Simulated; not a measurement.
# SnTe: a single point and what it writes

The system is SnTe, a database structure at a slightly changed volume. Wanted, at the geometry given: gap or metal, charges, bonding, and the stress on the cell.

Computed, not measured: unnamed code, DFT, PBE, no spin polarisation, plane waves, PAW.

## Step 1: The structure

It takes space group Fm-3m (No. 225, cubic). Conventional cell: a = 6.278 Å, b = 6.278 Å, c = 6.278 Å, α = 90.00°, β = 90.00°, γ = 90.00°. Sn (site symmetry m-3m) has 6 Te at 3.14 Å as nearest neighbours. Te (site symmetry m-3m) has 6 Sn at 3.14 Å as nearest neighbours.

Its coordinates follow in the input file.

The run starts from a saved solution of this cell (checkpoint.read), perhaps found on another mesh.

## Step 2: Self-consistent run

The input, input.yaml:

```yaml
crystal:
  lattice:
    - [0.0, 3.139095, 3.139095]
    - [3.139095, 0.0, 3.139095]
    - [3.139095, 3.139095, 0.0]
  atoms:
    - { symbol: Sn, position: [0.0, 0.0, 0.0] }
    - { symbol: Te, position: [0.5, 0.5, 0.5] }
  symmetry: { tolerance: 0.0003 }
kpoints:
  mp_grid: { grid: [9, 9, 9], shift: [0, 0, 0] }
  band_path:
    path:
      - [0.0, 0.0, 0.0]
      - [0.5, 0.0, 0.5]
      - [0.625, 0.25, 0.625]
      - [0.375, 0.375, 0.75]
      - [0.0, 0.0, 0.0]
      - [0.5, 0.5, 0.5]
      - [0.5, 0.25, 0.75]
      - [0.5, 0.0, 0.5]
    npoints: 8
magnetization:
  spin_polarized: false
scf:
  occupations: { method: fermi_dirac }
  lower_state_search: "off"
  max_iter: 200
hamiltonian:
  pseudopotentials: { kind: paw }
  xc: pbe
basis:
  ecutwfc: 420
  fft_grid_basis: typed
output:
  forces: true
  stress: true
  eigenvalues: true
  bader: true
  populations: true
  elf: true
  write_potential: true
  volumetric_format: npy
  dos:
    e_range: [-12, 8]
    de: 0.05
    projected: { site_lists: { Sn: [Sn], Te: [Te] } }
checkpoint:
  read: saved_state
```

**Question.** What will these runs give? Wanted: largest force; pressure; gap; Bader charges.

The runs gave:

| quantity | value |
| --- | --- |
| largest force | 0.000 eV/Å |
| pressure | 2.9 GPa |
| formation energy (elements from separate runs) | -0.27 eV/atom |
| gap (mesh and path) | 0.13 eV, direct |
| Bader charges | Sn +0.63, Te -0.63 e |

What this shows: There is a gap of 0.13 eV, direct at the points sampled; within 0.7 eV of the edges the states project mainly on Te p (49 %), Sn s (22 %) and Sn p (22 %) below and Sn p (75 %) above. Spin-orbit coupling is left out, and with elements this heavy it can move the gap by tenths of an eV. Against the elements' reference phases (alpha-Sn (diamond), Te trigonal tellurium; separate runs with the same functional) the formation energy is -0.27 eV per atom, which says nothing yet of rival compounds. At 2.9 GPa the cell is compressed and would expand. By Bader's partition Sn gives up most (+0.63 e) and Te takes most (-0.63 e).

Against the measured gap of SnTe, 0.18 eV (direct; 300 K; a printed reference work, textbook), the calculated 0.13 eV is off by -28.3 %. The calculation is for zero temperature, without spin-orbit coupling, at a pressure of 2.9 GPa, and reads a Kohn-Sham gap on the points sampled.

Caveats: a band edge lies within two smearing widths of the Fermi level; the mesh misses a band edge that the path finds.

**Sources of the measured values.**

A printed reference work, textbook reports, for a bulk crystal of SnTe at 300 K: band gap 0.18 eV (direct).

The run behind this (2 atoms in its input) needed 17 s of wall time on one thread (processor not recorded). The program was a development build.
